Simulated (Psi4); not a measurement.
# M06/aug-pcseg-2 run of H2Se (SeH2)

What is the energy change on altering one bond length of H2Se (SeH2) at M06/aug-pcseg-2? 

Program for the calculation: Psi4 1.11.

**Experimental background.**

All values here are for gaseous H₂Se and are taken from reference works.

Infrared spectroscopy gives the three fundamentals of the ground state, X ¹A₁: the symmetric stretch ν₁ at 2344.5 cm⁻¹, the bend ν₂ at 1034.2 cm⁻¹ and the antisymmetric stretch ν₃ at 2357.8 cm⁻¹ [1]. The two stretches are thus only 13.3 cm⁻¹ apart. These are observed transitions, not harmonic wavenumbers. Anharmonicity places the stretches roughly 90 cm⁻¹, and the bend roughly 20 cm⁻¹, below the harmonic values that a static calculation yields.

Infrared and microwave spectroscopy together give the ground-state rotational constants A₀ = 8.1703 cm⁻¹, B₀ = 7.7272 cm⁻¹ and C₀ = 3.9013 cm⁻¹ [1]. They are averaged over the zero-point vibration, which makes C₀ slightly smaller than the constant of the equilibrium geometry. The same techniques give a ground-state H–Se–H angle of 91° [1].

Other compiled structural data agree closely with this angle, at 91.0° [3] and 90.6° [5]. The Se–H bond length is listed as 1.46 Å [3] and as 1.47 Å [4]; the longer figure is an old one, and the usual length is 1.46 Å. The compiled angles and lengths describe the geometry well enough for a general check, but they are not a fine test of a calculated structure.

Ultraviolet absorption shows a diffuse A–X band with its maximum at 1970 Å [1], or about 6.3 eV. This is the position of greatest absorption, not the origin of the electronic transition. Rydberg series in the ultraviolet converge to a first ionisation potential of 9.881 eV [1]. Another compiled value for the first ionisation energy is 9.892 ± 0.005 eV [2], higher by 0.011 eV, or about twice the quoted uncertainty.

For the electric dipole moment, a compiled value of 0.4 D [3] is old and coarse. It is well below the usual value of about 0.63 D and is a poor reference for a calculated moment.

Sources

[1] a printed reference work, on molecular constants of electronic states of triatomic hydrides
[2] a printed reference work, on ionisation energies of gas-phase atoms and small molecules
[3] a printed reference work, on dipole moments and bond data of small molecules
[4] a printed reference work, on XH stretching frequencies of simple hydrides
[5] a printed reference work, on bond lengths and angles of gas-phase molecules

This is context; the session makes no direct comparison.

### 1 The system as given

H2Se: 3 atoms, total charge 0, spin state singlet. SMILES: `[H][Se][H]`. The shape comes from GFN2-xTB, which is rough for such elements, and wasn't checked as a minimum.

Bond lengths: Se1–H2 1.436 Å, Se1–H3 1.439 Å. Angles: H2–Se1–H3 91.3°.

### 2 The energy at M06/aug-pcseg-2

File h2se.in:

```
memory 1600 mb

molecule system {
  0 1
  Se
  H 1 1.436442
  H 1 1.43858 2 91.32998
  symmetry c1
}

set basis aug-pcseg-2
set scf_type pk

energy("m06")
```

The run is started by

```console
$ psi4 h2se.in h2se.out -n 1
```

h2se.out:

```text
Psi4 1.11 release

   => Loading Basis Set <=

    Name: AUG-PCSEG-2
    Role: ORBITAL
    Keyword: BASIS

         ---------------------------------------------------------
                                   SCF
                              RKS Reference
                        1 Threads,   1525 MiB Core
         ---------------------------------------------------------

  ==> Geometry <==

    Molecular point group: c1
    Full point group: Cs

    Geometry (in Angstrom), charge = 0, multiplicity = 1:

[... 136 lines left out ...]
   @RKS iter SAD: -2400.18500478740998   -2.40019e+03   0.00000e+00
[... 2 lines left out ...]
   @RKS iter   3: -2402.69803045718572   -6.70255e-01   6.40247e-04 DIIS/ADIIS
[... 2 lines left out ...]
   @RKS iter   6: -2402.70134700185281   -1.18325e-05   1.17222e-05 DIIS
[... 2 lines left out ...]
  Energy and wave function converged.
[... 36 lines left out ...]
    Nuclear Repulsion Energy =             25.2895362777345021
[... 2 lines left out ...]
    DFT Exchange-Correlation Energy =     -64.6007660360044298
[... 2 lines left out ...]
    Total Energy =                      -2402.7013478650051184
[... 1 line left out ...]
Computation Completed

Properties will be evaluated at   0.000000,   0.000000,   0.000000 [a0]

Properties computed using the SCF density matrix

 Multipole Moments:

 ------------------------------------------------------------------------------------
     Multipole            Electronic (a.u.)      Nuclear  (a.u.)        Total (a.u.)
 ------------------------------------------------------------------------------------

 L = 1.  Multiply by 2.5417464519 to convert [e a0] to [Debye]
 Dipole X            :          1.3242415           -1.5142817           -0.1900402
 Dipole Y            :          1.2912005           -1.4772820           -0.1860815
 Dipole Z            :         -0.0000000            0.0000000           -0.0000000
 Magnitude           :                                                    0.2659729

 ------------------------------------------------------------------------------------

	total time  =         10 seconds =       0.17 minutes

    Psi4 run time: 0:00:10.47
```

It took 12 s on 1 thread of Intel Xeon Platinum 8259CL at 2.50GHz (Skylake/Cascade Lake), shared host; peak memory 0.68 GiB.

### 3 The distorted shape

File job.inp:

```
memory 1600 mb

molecule {
  Se     0.420154    -0.020824    -1.068534
  H      1.439704    -0.029984    -0.056704
  H     -1.030770     0.024760     0.327510
  symmetry c1
}

set {
  scf_type pk
}

result = energy("m06/aug-pcseg-2")
print_variables()
```

The run is started by

```console
$ psi4 -n 1 job.inp job.out
```

job.out:

```text
Psi4 1.11 release

   => Loading Basis Set <=

    Name: AUG-PCSEG-2
    Role: ORBITAL
    Keyword: BASIS

         ---------------------------------------------------------
                                   SCF
                              RKS Reference
                        1 Threads,   1525 MiB Core
         ---------------------------------------------------------

  ==> Geometry <==

    Molecular point group: c1
    Full point group: Cs

    Geometry (in Angstrom), charge = 0, multiplicity = 1:

[... 86 lines left out ...]
    Weights Tolerance      =       1.00E-15
[... 51 lines left out ...]
   @RKS iter   2: -2401.40817018378038    4.98081e-01   1.85646e-02 DIIS/ADIIS
[... 3 lines left out ...]
   @RKS iter   6: -2402.64610286282550   -2.61139e-04   6.73476e-05 DIIS
[... 3 lines left out ...]
   @RKS iter  10: -2402.64614033436374   -1.12304e-08   2.76296e-07 DIIS
[... 37 lines left out ...]
    Nuclear Repulsion Energy =             21.6704912641620098
[... 3 lines left out ...]
    Empirical Dispersion Energy =           0.0000000000000000
[... 17 lines left out ...]
 Dipole Y            :         -2.3673230            2.5354322            0.1681092
[... 25 lines left out ...]
  "SCF TOTAL ENERGY"            =>   -2402.646140334364
[... 5 lines left out ...]
  Array Variable Map:
  ----------------------------------------------------------------------------
  "CURRENT DIPOLE"              =>      -0.101748409706 ... -0.000000000000 1 by 3
  "SCF DIPOLE"                  =>      -0.101748409706 ... -0.000000000000 1 by 3
  "SCF TOTAL ENERGIES"          =>   -2399.969788313247 ... -2402.646140334364 1 by 11

    Psi4 run time: 0:00:12.28
```

Run time: 14 s. Hardware: 1 thread of Intel Xeon Platinum 8259CL at 2.50GHz (Skylake/Cascade Lake), shared host; peak memory 0.68 GiB.

### 4 What came out

Level: M06/aug-pcseg-2.

```
                                                          quantity           value
                                         first shape: total energy  -2402.70135 Eh
                                        first shape: dipole moment          0.68 D
                                          first shape: HOMO energy        -7.01 eV
                                          first shape: LUMO energy        -1.08 eV
                                        first shape: HOMO–LUMO gap         5.93 eV
                                     distorted shape: total energy  -2402.64614 Eh
                                    distorted shape: dipole moment          0.50 D
                                      distorted shape: HOMO energy        -7.07 eV
                                      distorted shape: LUMO energy        -2.48 eV
                                    distorted shape: HOMO–LUMO gap         4.59 eV
energy change with the Se1–H3 bond stretched from 1.439 to 2.014 Å        1.502 eV
```

In words: One bond (distorted shape) is far stretched, which a spin-restricted single reference describes badly; a broken-symmetry solution may lie lower. With the Se1–H3 bond stretched from 1.439 to 2.014 Å the energy rises by 1.50 eV (35 kcal/mol). The first shape isn't relaxed at this level, so the change isn't measured from a minimum.
